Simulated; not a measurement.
# SiO2 (alpha-cristobalite): the structure under pressure, part 3 of 3

The task, for SiO2 (alpha-cristobalite): follow the structure under pressure.

DFT PBEsol, scalar-relativistic, plane waves, PAW.

### Step 4. Cell and atoms relaxed at 4 GPa

It takes the final geometry of step 3.

File input.yaml:

```yaml
crystal:
  lattice:
    - [4.889066556, 0.0, 0.0]
    - [0.0, 4.889066556, 0.0]
    - [0.0, 0.0, 6.7349990609]
  atoms:
    - { symbol: Si, position: [0.3130212894, 0.3130212894, 0.0] }
    - { symbol: Si, position: [0.1869787106, 0.8130212894, 0.25] }
    - { symbol: Si, position: [0.6869787106, 0.6869787106, 0.5] }
    - { symbol: Si, position: [0.8130212894, 0.1869787106, 0.75] }
    - { symbol: O, position: [0.2332879979, 0.1313908532, 0.1927740812] }
    - { symbol: O, position: [0.3686091468, 0.7332879979, 0.4427740812] }
    - { symbol: O, position: [0.7667120021, 0.8686091468, 0.6927740812] }
    - { symbol: O, position: [0.6313908532, 0.2667120021, 0.9427740812] }
    - { symbol: O, position: [0.7332879979, 0.3686091468, 0.5572259188] }
    - { symbol: O, position: [0.8686091468, 0.7667120021, 0.3072259188] }
    - { symbol: O, position: [0.2667120021, 0.6313908532, 0.0572259188] }
    - { symbol: O, position: [0.1313908532, 0.2332879979, 0.8072259188] }
scf:
  occupations: { method: fixed }
output:
  forces: true
  stress: true
  eigenvalues: true
hamiltonian:
  xc: pbesol
basis:
  ecutwfc: 600
kpoints:
  mp_grid: { grid: [5, 5, 4] }
relax:
  f_tol: 0.002
  max_steps: 60
  cell: { stress_tol: 0.01, p_target: 4 }
```

Launch:

```
$ dft run input.yaml --threads 4 --pin off --max-ram 10240MiB --backend cpu --events-out ev --progress --plain --runs-dir out
```

The program printed:

```text
Warning: RAYON_NUM_THREADS=4 ignored (pool sized by the plan → 4); use --threads N
Engine: dft, x86_64-unknown-linux-gnu
Pseudopotentials: kind: paw
Pseudopotential: Si, paw, valence charge 4, recommended cutoff 420 eV (normal), Si.paw
Pseudopotential: O, paw, valence charge 6, recommended cutoff 420 eV (normal), O.paw
Functional definition: PBEsol
  exchange = pbesol_x
  correlation = pbesol_c
Crystal: 12 atoms, lattice volume = 160.986 Å³
Basis set: ecut = 600 eV, 5407 PW (Γ), exchange–correlation on 80×80×108 points (8 copies of the dense FFT grid, shifted against one another)
Bands: 44, of which v1, the nominal top of the filled ones, is band 32 counted from 1 (31 counted from 0)
Symmetry: 8 space group operations
Space group: P41212 (ITA 92), of the structure as read, at distance tolerance 5.4e-5 Å
k-points: 18 of 100 (time reversal used)
Non-local potential: Si, projectors of the file, l = 0: 2, l = 1: 2, l = 2: 2
Non-local potential: O, projectors of the file, l = 0: 2, l = 1: 2, l = 2: 1
PAW form: soft (Blöchl's): semilocal exchange-correlation on the pseudo side does not see the compensation charge
PAW frozen core: Si, regenerated for the run's functional, and the local potential with it (the file was generated under x = pbe(κ = 0.804, μ = 0.2195149727645171), c = pbe(β = 0.06672455060314922))
PAW frozen core: O, regenerated for the run's functional, and the local potential with it (the file was generated under x = pbe(κ = 0.804, μ = 0.2195149727645171), c = pbe(β = 0.06672455060314922))
PAW one-centre angular grid: Si, 110 points (default); XC on 64 Gauss nodes
PAW one-centre angular grid: O, 110 points (default); XC on 64 Gauss nodes
Initial density: superposition of atomic densities (neutral atoms: chi_scale 0, normalization atom), corrected by the library's trained network
Initial wavefunctions: pseudopotential atomic-orbital guess
Functional: x = pbesol(κ = 0.804, μ = 0.12345679012345678), c = pbesol(β = 0.046)
SCF iter   1: F=—  HF=-6986.481610 eV  |F-HF|=—  |Δ(HF+E_count)|=         —  Δρ=1.10e-2  dr2=1.47e-1  ethr=1.77e-3  ⟨swp⟩=4.8  Hψ=3392  notcnv=0  defer=167
preconditioner: auto → Resta (q_TF=auto, 2.340 Å⁻¹)  ε∞=3.0  [insulator: Δε(μ)=5.554 eV  Ē_g=16.573 eV  n_scr=36 (ndim 8)  ℏωp=23.4 eV  f_vac=0.171  ε∞_Penn≈3.0]
SCF iter   2: F=—  HF=-6986.440420 eV  |F-HF|=—  |Δ(HF+E_count)|=   4.12e-2  Δρ=1.70e-3  dr2=1.34e-3  ethr=2.30e-4  ⟨swp⟩=2.0  Hψ=1387  notcnv=0  defer=178
SCF iter   3: F=—  HF=-6986.440686 eV  |F-HF|=—  |Δ(HF+E_count)|=   2.66e-4  Δρ=7.66e-4  dr2=4.32e-4  ethr=2.09e-6  ⟨swp⟩=2.0  Hψ=1163  notcnv=0  defer=179
SCF iter   4: F=—  HF=-6986.440882 eV  |F-HF|=—  |Δ(HF+E_count)|=   1.96e-4  Δρ=1.29e-4  dr2=2.09e-5  ethr=6.75e-7  ⟨swp⟩=3.0  Hψ=1171  notcnv=0  defer=179
SCF iter   5: F=—  HF=-6986.440842 eV  |F-HF|=—  |Δ(HF+E_count)|=   3.98e-5  Δρ=1.29e-5  dr2=3.47e-7  ethr=3.27e-8  ⟨swp⟩=2.6  Hψ=1290  notcnv=0  defer=145
SCF iter   6: F=-6986.440843 eV  HF=-6986.440843 eV  |F-HF|=2.03e-8  |Δ(HF+E_count)|=   8.36e-7  Δρ=3.19e-6  dr2=1.61e-8  ethr=1.56e-10  ⟨swp⟩=14.9  Hψ=4848  notcnv=0
SCF 1 converged in 6 iterations: F = -6986.440843 eV  dr2 = 1.61e-8
relax step   1: F+E_penalty+E_count = -6986.44084317 eV  Δ(F+E_penalty+E_count) = +0.000e0 eV  max|allowed force component| = 2.562e-4 eV/Å  Δτ_max = 0.0000 Å  P = +1.500 GPa  Ω = 160.986 Å³  (6 SCF iters, dr2 threshold 1.00e-7 eV, accepted)
Crystal: 12 atoms, lattice volume = 157.833 Å³
Basis set: ecut = 600 eV, 5319 PW (Γ), exchange–correlation on 80×80×108 points (8 copies of the dense FFT grid, shifted against one another)
Initial density: handed on by an earlier stage of this run
Initial wavefunctions: those handed on with the density
iter 1 solved again at ethr=3.17e-5 eV; its pass at ethr=3.10e-3 eV (dr2=2.03e-2 eV) is discarded
SCF iter   1: F=—  HF=-6986.409609 eV  |F-HF|=—  |Δ(HF+E_count)|=         —  Δρ=4.46e-3  dr2=2.02e-2  ethr=3.17e-5  ⟨swp⟩=2.0  Hψ=3278  notcnv=0  defer=178
preconditioner: auto → Resta (q_TF=auto, 2.347 Å⁻¹)  ε∞=3.0  [insulator: Δε(μ)=5.735 eV  Ē_g=16.750 eV  n_scr=36 (ndim 8)  ℏωp=23.6 eV  f_vac=0.151  ε∞_Penn≈3.0]
SCF iter   2: F=—  HF=-6986.405295 eV  |F-HF|=—  |Δ(HF+E_count)|=   4.31e-3  Δρ=2.28e-3  dr2=3.73e-3  ethr=3.16e-5  ⟨swp⟩=2.0  Hψ=1161  notcnv=0  defer=179
SCF iter   3: F=—  HF=-6986.404907 eV  |F-HF|=—  |Δ(HF+E_count)|=   3.88e-4  Δρ=7.07e-4  dr2=5.70e-4  ethr=5.82e-6  ⟨swp⟩=3.0  Hψ=1255  notcnv=0  defer=179
SCF iter   4: F=—  HF=-6986.404753 eV  |F-HF|=—  |Δ(HF+E_count)|=   1.53e-4  Δρ=1.15e-4  dr2=1.62e-5  ethr=8.90e-7  ⟨swp⟩=2.6  Hψ=1329  notcnv=0  defer=151
SCF iter   5: F=-6986.404780 eV  HF=-6986.404778 eV  |F-HF|=1.45e-6  |Δ(HF+E_count)|=   2.51e-5  Δρ=1.77e-5  dr2=6.55e-7  ethr=1.87e-9  ⟨swp⟩=12.6  Hψ=5443  notcnv=0
SCF 2 converged in 5 iterations: F = -6986.404780 eV  dr2 = 6.55e-7
relax step   2: F+E_penalty+E_count = -6986.40477980 eV  Δ(F+E_penalty+E_count) = +3.606e-2 eV  max|allowed force component| = 9.212e-2 eV/Å  Δτ_max = 0.0241 Å  P = +2.822 GPa  Ω = 157.833 Å³  energy of the carried Pulay correction = +4.816e-4 eV  (5 SCF iters, dr2 threshold 1.20e-6 eV, accepted)
Crystal: 12 atoms, lattice volume = 147.814 Å³
Basis set: ecut = 600 eV, 4949 PW (Γ), exchange–correlation on 80×80×108 points (8 copies of the dense FFT grid, shifted against one another)
iter 1 solved again at ethr=3.91e-4 eV; its pass at ethr=3.10e-3 eV (dr2=2.51e-1 eV) is discarded
SCF iter   1: F=—  HF=-6986.293733 eV  |F-HF|=—  |Δ(HF+E_count)|=         —  Δρ=1.66e-2  dr2=2.52e-1  ethr=3.91e-4  ⟨swp⟩=1.0  Hψ=3508  notcnv=0  defer=149
preconditioner: auto → Resta (q_TF=auto, 2.373 Å⁻¹)  ε∞=3.1  [insulator: Δε(μ)=5.842 eV  Ē_g=16.939 eV  n_scr=36 (ndim 8)  ℏωp=24.4 eV  f_vac=0.085  ε∞_Penn≈3.1]
SCF iter   2: F=—  HF=-6986.238894 eV  |F-HF|=—  |Δ(HF+E_count)|=   5.48e-2  Δρ=8.70e-3  dr2=5.14e-2  ethr=3.91e-4  ⟨swp⟩=2.0  Hψ=1148  notcnv=0  defer=179
SCF iter   3: F=—  HF=-6986.231857 eV  |F-HF|=—  |Δ(HF+E_count)|=   7.04e-3  Δρ=2.41e-3  dr2=6.39e-3  ethr=8.02e-5  ⟨swp⟩=3.0  Hψ=1271  notcnv=0  defer=179
SCF iter   4: F=—  HF=-6986.231323 eV  |F-HF|=—  |Δ(HF+E_count)|=   5.34e-4  Δρ=4.51e-4  dr2=1.97e-4  ethr=9.98e-6  ⟨swp⟩=2.1  Hψ=1149  notcnv=0  defer=179
SCF iter   5: F=—  HF=-6986.231662 eV  |F-HF|=—  |Δ(HF+E_count)|=   3.39e-4  Δρ=6.95e-5  dr2=7.73e-6  ethr=3.09e-7  ⟨swp⟩=2.0  Hψ=1235  notcnv=0  defer=179
SCF iter   6: F=-6986.231678 eV  HF=-6986.231678 eV  |F-HF|=2.68e-7  |Δ(HF+E_count)|=   1.57e-5  Δρ=1.11e-5  dr2=1.52e-7  ethr=1.87e-9  ⟨swp⟩=15.3  Hψ=5463  notcnv=0
SCF 3 converged in 6 iterations: F = -6986.231678 eV  dr2 = 1.52e-7
relax step   3: F+E_penalty+E_count = -6986.23167801 eV  Δ(F+E_penalty+E_count) = +1.731e-1 eV  max|allowed force component| = 1.751e-1 eV/Å  Δτ_max = 0.0985 Å  P = +5.042 GPa  Ω = 147.814 Å³  energy of the carried Pulay correction = +2.124e-3 eV  (6 SCF iters, dr2 threshold 1.20e-6 eV, accepted)
[... 11 lines left out ...]
relax step   4: F+E_penalty+E_count = -6986.17182086 eV  Δ(F+E_penalty+E_count) = +5.986e-2 eV  max|allowed force component| = 1.522e-1 eV/Å  Δτ_max = 0.0422 Å  P = +4.245 GPa  Ω = 144.837 Å³  energy of the carried Pulay correction = +2.646e-3 eV  (6 SCF iters, dr2 threshold 1.20e-6 eV, accepted)
[... 10 lines left out ...]
relax step   5: F+E_penalty+E_count = -6986.18880465 eV  Δ(F+E_penalty+E_count) = -1.698e-2 eV  max|allowed force component| = 7.068e-3 eV/Å  Δτ_max = 0.0067 Å  P = +3.981 GPa  Ω = 145.385 Å³  energy of the carried Pulay correction = +2.549e-3 eV  (5 SCF iters, dr2 threshold 1.20e-6 eV, accepted)
[... 10 lines left out ...]
relax step   6: F+E_penalty+E_count = -6986.18886370 eV  Δ(F+E_penalty+E_count) = -5.904e-5 eV  max|allowed force component| = 2.863e-3 eV/Å  Δτ_max = 0.0007 Å  P = +4.014 GPa  Ω = 145.387 Å³  energy of the carried Pulay correction = +2.548e-3 eV  (5 SCF iters, dr2 threshold 5.32e-9 eV, accepted)
[... 7 lines left out ...]
relax step   7: F+E_penalty+E_count = -6986.18882079 eV  Δ(F+E_penalty+E_count) = +4.291e-5 eV  max|allowed force component| = 7.338e-5 eV/Å  Δτ_max = 0.0002 Å  P = +3.999 GPa  Ω = 145.385 Å³  energy of the carried Pulay correction = +2.549e-3 eV  (4 SCF iters, dr2 threshold 3.22e-9 eV, accepted)
[... 10 lines left out ...]
relax step   8: F+E_penalty+E_count = -6986.18699301 eV  Δ(F+E_penalty+E_count) = +1.828e-3 eV  max|allowed force component| = 3.360e-4 eV/Å  Δτ_max = 0.0000 Å  P = +3.988 GPa  Ω = 145.385 Å³  stress off target by 1.22e-2 GPa  SCF on the basis re-selected at this cell (its energy is not comparable with the rows above)  (6 SCF iters)
[... 11 lines left out ...]
relax step   9: F+E_penalty+E_count = -6986.18524332 eV  Δ(F+E_penalty+E_count) = +1.750e-3 eV  max|allowed force component| = 8.296e-5 eV/Å  Δτ_max = 0.0008 Å  P = +3.998 GPa  Ω = 145.314 Å³  energy of the carried Pulay correction = +1.174e-5 eV  (6 SCF iters, dr2 threshold 3.74e-10 eV, accepted)
iter 1 solved again at ethr=1.47e-8 eV; its pass at ethr=3.10e-3 eV (dr2=9.42e-6 eV) is discarded
SCF iter   1: F=—  HF=-6986.185128 eV  |F-HF|=—  |Δ(HF+E_count)|=         —  Δρ=1.60e-6  dr2=9.57e-10  ethr=1.47e-8  ⟨swp⟩=3.6  Hψ=5576  notcnv=0  defer=180
preconditioner: auto → Resta (q_TF=auto, 2.380 Å⁻¹)  ε∞=3.1  [insulator: Δε(μ)=5.764 eV  Ē_g=16.842 eV  n_scr=36 (ndim 8)  ℏωp=24.6 eV  f_vac=0.083  ε∞_Penn≈3.1]
SCF iter   2: F=—  HF=-6986.185232 eV  |F-HF|=—  |Δ(HF+E_count)|=   1.04e-4  Δρ=9.12e-7  dr2=4.53e-10  ethr=1.49e-12  ⟨swp⟩=3.9  Hψ=2008  notcnv=0  defer=176
SCF iter   3: F=—  HF=-6986.185232 eV  |F-HF|=—  |Δ(HF+E_count)|=  3.55e-11  Δρ=5.54e-7  dr2=1.13e-10  ethr=1.00e-12  ⟨swp⟩=2.0  Hψ=1121  notcnv=0  defer=176
SCF iter   4: F=—  HF=-6986.185232 eV  |F-HF|=—  |Δ(HF+E_count)|=  6.00e-11  Δρ=2.09e-7  dr2=1.61e-11  ethr=1.00e-12  ⟨swp⟩=1.0  Hψ=691  notcnv=0  defer=176
SCF iter   5: F=-6986.185232 eV  HF=-6986.185232 eV  |F-HF|=3.64e-12  |Δ(HF+E_count)|=  1.46e-11  Δρ=3.75e-8  dr2=7.22e-13  ethr=1.00e-12  ⟨swp⟩=14.8  Hψ=5009  notcnv=0
SCF 10 converged in 5 iterations: F = -6986.185232 eV  dr2 = 7.22e-13
relax step  10: F+E_penalty+E_count = -6986.18523178 eV  Δ(F+E_penalty+E_count) = +1.154e-5 eV  max|allowed force component| = 8.137e-5 eV/Å  Δτ_max = 0.0000 Å  P = +3.998 GPa  Ω = 145.314 Å³  stress off target by 1.83e-3 GPa  SCF on the basis re-selected at this cell (its energy is not comparable with the rows above)  (5 SCF iters)
basis re-selected at this cell: Δ(F+E_penalty+E_count) = +1.154e-5 eV, ΔP = -0.000 GPa vs the last step (what re-selecting the basis moved, of the pressure what is left beyond the Pulay correction that the steps carried, after the strain that the cell walked since its last selection, with what the two solves' SCF thresholds leave and, on support functions, any second-order correction that the steps lacked; it is no measure of the basis error at this ecutwfc). This SCF's stress stands 1.83e-3 GPa from its target on what of the cell is left free (relax.cell.stress_tol is 1.00e-2 GPa) and its largest allowed force component is 8.14e-5 eV/Å (relax.f_tol is 2.00e-3 eV/Å): within both
SCF converged after 5 iterations
Free energy (F): -6986.185232 eV
Harris-Foulkes:  -6986.185232 eV  (|F-HF|=3.64e-12)
Internal energy: -6986.185232 eV  (E = F + TS)
E sigma→0 (E₀):  -6986.185232 eV
Fermi energy:    2.891452 eV
--- Per-component energies (eV) ---
  E_band       = -255.143726
  E_kinetic    = 1605.770810
  E_local      = -3796.137469  (includes V_loc(G=0)·N_el)
  E_nonlocal   = 486.209812
  E_hartree    = 1349.212948
  E_xc         = -807.853182
  E_vxc        = -943.451161  (∫ρ·V_xc dr)
  E_paw        = -3223.529505  (= ΣΔE_a)
  E_vpaw       = -305.966655  (= ΣTr[D̂ρ^β])
  E_aug_tail   = 0.005064  (compensation charges beyond the density's cutoff)
  E_ewald      = -2600.272257
  E_core_change = 0.408546  (= ΣΔE_core)
  E_smearing   = -0.000000  (= −TS)
  E_closure    = 0.000000  (closes the sum)
  Σ components = -6986.185232   (vs F -6986.185232, Δ=0.00e0)
--- Forces (eV/Å), atoms counted from 1 ---
  atom   1  Si    -0.00006962    -0.00006962     0.00000000
  atom   2  Si     0.00006962    -0.00006962     0.00000000
  atom   3  Si     0.00006962     0.00006962     0.00000000
  atom   4  Si    -0.00006962     0.00006962     0.00000000
  atom   5  O      0.00004557    -0.00008137     0.00002472
  atom   6  O      0.00008137     0.00004557     0.00002472
  atom   7  O     -0.00004557     0.00008137     0.00002472
  atom   8  O     -0.00008137    -0.00004557     0.00002472
  atom   9  O      0.00004557     0.00008137    -0.00002472
  atom  10  O      0.00008137    -0.00004557    -0.00002472
  atom  11  O     -0.00004557    -0.00008137    -0.00002472
  atom  12  O     -0.00008137     0.00004557    -0.00002472
  max |Σ_I F_I| component: 1.19e-17 eV/Å
--- Stress (GPa, compression-positive) ---
        3.998258       0.000000      -0.000000
        0.000000       3.998258       0.000000
       -0.000000       0.000000       3.998169
  P = ⅓ Tr σ = 3.9982 GPa (39.982 kbar)
--- Band table (eV; the first three rows and the last of 18) ---
  k-point 0: bands = ["-16.6547", "-15.6146", "-15.6146", "-14.4253", "-14.3418", "-14.3418", "-14.3149", "-14.2942", "-6.1580", "-4.1474", "-4.1474", "-2.9858", "-2.6824", "-2.6824", "-2.1116", "-1.9140", "-0.4503", "-0.3328", "-0.3328", "0.4194", "0.8138", "1.1110", "1.1949", "1.3843", "1.3843", "1.4598", "1.6126", "1.6126", "2.0038", "2.2759", "2.2759", "2.8915", "8.6558", "11.6370", "11.6370", "12.1410", "12.6357", "12.6357", "13.3166", "13.7930", "14.6218", "14.6218", "15.0193", "15.0193"]
  k-point 1: bands = ["-16.5778", "-16.0215", "-15.1892", "-14.5278", "-14.3472", "-14.3247", "-14.3222", "-14.2969", "-5.9849", "-4.8533", "-3.5486", "-3.0300", "-2.7180", "-2.4923", "-2.2752", "-1.9931", "-0.3225", "-0.2613", "-0.1951", "0.3996", "0.8687", "1.1214", "1.1216", "1.2670", "1.3332", "1.3710", "1.4802", "1.9370", "1.9814", "2.0206", "2.3294", "2.7802", "9.0911", "11.2321", "11.7834", "12.0761", "12.3791", "13.2369", "13.2596", "14.0076", "14.4643", "14.5797", "14.5998", "15.0227"]
  k-point 2: bands = ["-16.3571", "-16.3571", "-14.8045", "-14.8045", "-14.3377", "-14.3377", "-14.3072", "-14.3072", "-5.5124", "-5.5124", "-3.1854", "-3.1854", "-2.5573", "-2.5573", "-2.2229", "-2.2229", "-0.1973", "-0.1973", "0.1753", "0.1753", "0.9247", "0.9247", "1.2123", "1.2123", "1.2971", "1.2971", "1.5884", "1.5884", "2.0722", "2.0722", "2.4977", "2.4977", "10.1395", "10.1395", "11.8484", "11.8484", "13.1134", "13.1134", "13.7916", "13.7916", "14.3303", "14.3303", "14.7182", "14.7182"]
  k-point 17: bands = ["-15.7865", "-15.7865", "-15.3070", "-15.3070", "-14.4700", "-14.4700", "-14.4559", "-14.4559", "-4.6797", "-4.6797", "-3.8840", "-3.8840", "-1.9653", "-1.9653", "-1.9300", "-1.9300", "-0.4788", "-0.4788", "0.0153", "0.0153", "0.3132", "0.3132", "0.8665", "0.8665", "1.4976", "1.4976", "1.5710", "1.5710", "2.2632", "2.2632", "2.5356", "2.5356", "11.5932", "11.5932", "12.1815", "12.1815", "12.5410", "12.5410", "12.9435", "12.9435", "13.5073", "13.5073", "13.8036", "13.8036"]
--- Relaxed structure (8 steps of the walk, 8 accepted, 2 SCFs on fresh bases) ---
  F+E_penalty+E_count = -6986.18523178 eV   max|allowed force component| = 8.137e-5 eV/Å   (the final SCF, on the basis selected at the relaxed cell)
  cell:  # Å, volume = 145.3143 Å³
    - [4.748289331520332, 0.0, 0.0]
    - [0.0, 4.748289331520332, 6.923567760090669e-34]
    - [0.0, 9.537653420786887e-34, 6.445162761641313]
  atoms:
    - { symbol: Si, position: [0.3269458227989728, 0.3269458227989728, 1.1637534221441175e-19] }
    - { symbol: Si, position: [0.17305417720102717, 0.8269458227989727, 0.25] }
    - { symbol: Si, position: [0.6730541772010272, 0.6730541772010272, 0.5] }
    - { symbol: Si, position: [0.8269458227989727, 0.17305417720102717, 0.75] }
    - { symbol: O, position: [0.22696616320751928, 0.15808101180600528, 0.20584871318343906] }
    - { symbol: O, position: [0.3419189881939947, 0.7269661632075193, 0.4558487131834391] }
    - { symbol: O, position: [0.7730338367924807, 0.8419189881939946, 0.7058487131834391] }
    - { symbol: O, position: [0.6580810118060052, 0.2730338367924807, 0.9558487131834391] }
    - { symbol: O, position: [0.7269661632075193, 0.3419189881939947, 0.544151286816561] }
    - { symbol: O, position: [0.8419189881939946, 0.7730338367924807, 0.29415128681656094] }
    - { symbol: O, position: [0.2730338367924807, 0.6580810118060052, 0.044151286816560935] }
    - { symbol: O, position: [0.15808101180600528, 0.22696616320751928, 0.7941512868165609] }
```

It took 33 s on 4 threads of Intel Xeon Platinum 8488C (Sapphire Rapids), shared host; peak memory 0.73 GiB.

The steps of the relaxation:

```
step  E - E(step 1) (eV/cell)  largest force component (eV/Å)  pressure (GPa)  volume (Å³)
   1                   0.0000                          0.0003            1.50       160.99
   2                   0.0361                          0.0921            2.82       157.83
   3                   0.2092                          0.1751            5.04       147.81
   4                   0.2690                          0.1522            4.25       144.84
   5                   0.2520                          0.0071            3.98       145.39
   6                   0.2520                          0.0029            4.01       145.39
   7                   0.2520                          0.0001            4.00       145.38
   8                   0.2539                          0.0003            3.99       145.38
   9                   0.2556                          0.0001            4.00       145.31
  10                   0.2556                          0.0001            4.00       145.31
```

Step 1 is the start. Steps 8, 10 each repeat the geometry before them on a plane-wave basis chosen anew, so the energy can jump there without any move.

«Before» is this run's own start.

|  | before | after | change |
| --- | --- | --- | --- |
| a (Å) | 4.889 | 4.748 | -2.9 % |
| b (Å) | 4.889 | 4.748 | -2.9 % |
| c (Å) | 6.735 | 6.445 | -4.3 % |
| volume (Å³/atom) | 13.42 | 12.11 | -9.7 % |
| shortest distance (Å) | 1.619 | 1.618 | -0.1 % |
| space group (0.01 Å) | P4_12_12 | P4_12_12 | same |

Forces and stress were held to the start's 8 operations: a distortion of lower symmetry was not tested.

### Step 5. Summary of results

This closing draws on all 3 parts.

| step | volume (Å³/atom) | pressure (GPa) | energy above the lowest (meV/atom) | gap on the mesh (eV) | time |
| --- | --- | --- | --- | --- | --- |
| 2 | 14.79 | 0.0 | 0.0 | 5.57 | 24 s |
| 3 | 13.42 | 1.5 | 6.0 | 5.67 | 38 s |
| 4 | 12.11 | 4.0 | 27.3 | 5.76 | 33 s |

| quantity | value |
| --- | --- |
| relaxed cell, step 2 | a = 5.030 Å, b = 5.030 Å, c = 7.014 Å, α = 90.00°, β = 90.00°, γ = 90.00° |

What this shows: From 0 to 4 GPa the volume falls by 18.1 %, and the gap on the mesh goes from 5.57 eV to 5.76 eV. The space group stays P4_12_12, which the runs' symmetry holds. Against the measured lattice constant a of SiO2, 4.97 Å (a printed reference work, monograph), the calculated 5.030 Å is off by +1.2 %. That is the cell relaxed with PBEsol, without thermal expansion or zero-point motion.

These are semilocal Kohn-Sham gaps, which aren't the measured quantity. Such gaps usually fall short of the measured ones.
